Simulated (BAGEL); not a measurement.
# HF/aug-cc-pVTZ (density fitting with qzvpp-jkfit) run of SiH2 (SMILES [SiH2])

Aim: the vertical ionisation energy of SiH2 at HF/aug-cc-pVTZ (density fitting with qzvpp-jkfit), from 2 runs. 

Program for the calculation: BAGEL 1.2.2.

5 further runs of the same task are left out: 5 set aside as unsound or not needed.

**Experimental background.**

Silylene is a bent molecule with a singlet ground state, in which silicon keeps a lone pair of largely s character and binds the two hydrogens mainly through its p orbitals, so that the H–Si–H angle lies close to a right angle. Reference works give this angle as 92.5° [1] and, for the effective r₀ structure, 92.1° [4]; the Si–H bond length is given as 0.1516 nm [1].

The compiled rotational constants of the ground vibrational level are A₀ = 8.096 cm⁻¹, B₀ = 7.021 cm⁻¹ and C₀ = 3.700 cm⁻¹ [4]. Zero-point motion lowers them slightly, by roughly 2% or less, from the constants of the static equilibrium geometry.

The lone pair also governs the lowest singlet excitation, Ã ¹B₁ ← X̃¹A₁, which promotes one of its electrons into the empty out-of-plane p orbital. Laser-induced fluorescence in silane or disilane plasmas uses excitation at 580 nm [5]. This wavelength pumps a single vibronic band, and is neither an absorption maximum nor a vertical excitation energy.

For the energy of forming the molecule from the elements, a reference work gives an enthalpy of 273 ± 2 kJ/mol for the singlet at 298 K [3]. Older compiled values are lower: kinetic work is quoted at 243, 248, 254 ± 5 and 256 ± 5 kJ/mol [1], and another compilation gives 245.2 ± 15 kJ/mol at 298 K [2]. Later work supports a value near 273 kJ/mol, which is therefore the one to set beside a calculation. The comparison requires the singlet state, since the triplet lies well above it. As compiled figures, these values suit a general check of structure and energetics better than a fine test of method.

Sources

[1] a printed reference work, on structures and heats of formation of silylenes
[2] a printed reference work, on heats of formation of free radicals
[3] a printed reference work, on enthalpies of formation of free radicals
[4] a printed reference work, on rotational constants and geometry of small molecules
[5] a printed reference work, on laser-induced fluorescence detection of plasma species

The runs below aren't set against these values.

### 1 The molecule

SiH2 has 3 atoms, charge 0, and is taken as a singlet. SMILES: `[SiH2]`. Geometry: relaxed at PBE0-D4/def2-TZVP.

Bond lengths: Si1–H2 1.525 Å, Si1–H3 1.525 Å. Angles: H2–Si1–H3 91.2°.

### 2 The energy at HF/aug-cc-pVTZ (density fitting with qzvpp-jkfit)

File input.json:

```json
{ "bagel": [

{
  "title": "molecule",
  "basis": "aug-cc-pvtz.json",
  "df_basis": "qzvpp-jkfit",
  "angstrom": true,
  "geometry": [
    { "atom": "Si", "xyz": [      -0.491200,       0.468600,      -0.213600 ] },
    { "atom": "H", "xyz": [       0.840300,       0.578600,       0.522500 ] },
    { "atom": "H", "xyz": [      -0.349100,      -1.047200,      -0.308900 ] }
  ]
},

{
  "title": "hf"
},

{
  "title": "print",
  "file": "orbitals.molden",
  "orbitals": true
}

]}
```

The basis set aug-cc-pVTZ is read from a file made from the Basis Set Exchange's data (not shown).

Run with:

```bash
$ BAGEL_NUM_THREADS=1 BAGEL input.json > input.out
```

The log of the run:

```text
* using 1 threads per process

  ===============================================================
  ===============================================================

  *** Geometry ***

  { "atom" : "Si", "xyz" : [     -0.928233,      0.885526,     -0.403646 ] },
  { "atom" : "H", "xyz" : [      1.587937,      1.093396,      0.987382 ] },
  { "atom" : "H", "xyz" : [     -0.659703,     -1.978921,     -0.583736 ] },

  Number of auxiliary basis functions:      164

  Since a DF basis is specified, we compute 2- and 3-index integrals:
    o Being stored without compression. Storage requirement is 0.012 GB

  Number of basis functions:       96
  Number of electrons      :       16

    * METHOD: MOLECULE                             0.05

  *** RHF ***

  === Nuclear Repulsion ===
     9.9562460366

      * DIIS with orbital gradients will be used.

  === RHF iteration (aug-cc-pvtz.json) ===
      0       -289.98417058          0.01167857           0.01
      1       -290.02796721          0.00234935           0.01
      2       -290.03014571          0.00077043           0.01
      3       -290.03046583          0.00012998           0.01
      4       -290.03047626          0.00002857           0.01
      5       -290.03047673          0.00000385           0.01
      6       -290.03047673          0.00000064           0.01
      7       -290.03047673          0.00000007           0.01
      8       -290.03047673          0.00000002           0.01
      9       -290.03047673          0.00000000           0.01
    * SCF iteration converged.

    * Permanent dipole moment:
           (   -0.066750,     0.063648,    -0.029030) a.u.

    * METHOD: HF                                   0.13

    * METHOD: PRINT                                0.02

  ===============================================================
```

Run time: 0.32 s. Hardware: 1 thread of Arm Neoverse V1, shared host.

### 3 The doublet cation, same level

Edit input.json of step 2 so:

```diff
@@ -15,3 +15,5 @@
 {
-  "title": "hf"
+  "title": "uhf",
+  "charge": 1,
+  "nopen": 1
 },
```

The basis set aug-cc-pVTZ is read from a file made from the Basis Set Exchange's data (not shown).

Run with:

```bash
$ BAGEL_NUM_THREADS=1 BAGEL input.json > input.out
```

The log of the run:

```text
* using 1 threads per process

  ===============================================================
  ===============================================================

  *** Geometry ***

  { "atom" : "Si", "xyz" : [     -0.928233,      0.885526,     -0.403646 ] },
  { "atom" : "H", "xyz" : [      1.587937,      1.093396,      0.987382 ] },
  { "atom" : "H", "xyz" : [     -0.659703,     -1.978921,     -0.583736 ] },

  Number of auxiliary basis functions:      164

  Since a DF basis is specified, we compute 2- and 3-index integrals:
    o Being stored without compression. Storage requirement is 0.012 GB

  Number of basis functions:       96
  Number of electrons      :       16

    * METHOD: MOLECULE                             0.05

  *** Open-shell HF ***

  === Nuclear Repulsion ===
     9.9562460366

      * DIIS with orbital gradients will be used.

  === UHF iteration (aug-cc-pvtz.json) ===
      0       -289.66569652          0.01991330           0.01
      1       -289.71506784          0.00487498           0.01
      2       -289.71988086          0.00199451           0.02
      3       -289.72114777          0.00053026           0.01
      4       -289.72124031          0.00009074           0.02
      5       -289.72124311          0.00002185           0.02
      6       -289.72124367          0.00001069           0.02
      7       -289.72124395          0.00000567           0.02
      8       -289.72124407          0.00000191           0.02
      9       -289.72124408          0.00000076           0.02
     10       -289.72124408          0.00000015           0.02
     11       -289.72124408          0.00000003           0.02
     12       -289.72124408          0.00000001           0.02
    * SCF iteration converged.

    * S^2 (UHF) is 0.7609

    * Permanent dipole moment:
           (    0.187884,    -0.179243,     0.081702) a.u.

    * METHOD: UHF                                  0.27

    * METHOD: PRINT                                0.02

  ===============================================================
```

It took 0.46 s on 1 thread of Arm Neoverse V1, shared host.

### 4 Results

At HF/aug-cc-pVTZ (density fitting with qzvpp-jkfit):

| quantity | value |
| --- | --- |
| singlet SiH2: total energy | -290.03048 Eh |
| singlet SiH2: dipole moment | 0.25 D |
| singlet SiH2: HOMO energy | -9.25 eV |
| singlet SiH2: LUMO energy | -0.08 eV |
| singlet SiH2: HOMO–LUMO gap | 9.16 eV |
| doublet cation: total energy | -289.72124 Eh |
| doublet cation: ⟨S²⟩ | 0.761 |
| vertical ionisation energy (to the doublet cation) | 8.415 eV |

**Reading.** The vertical ionisation energy comes to 8.41 eV (812 kJ/mol). The negative HOMO energy of the first species, 9.25 eV, lies 0.83 eV above that difference.
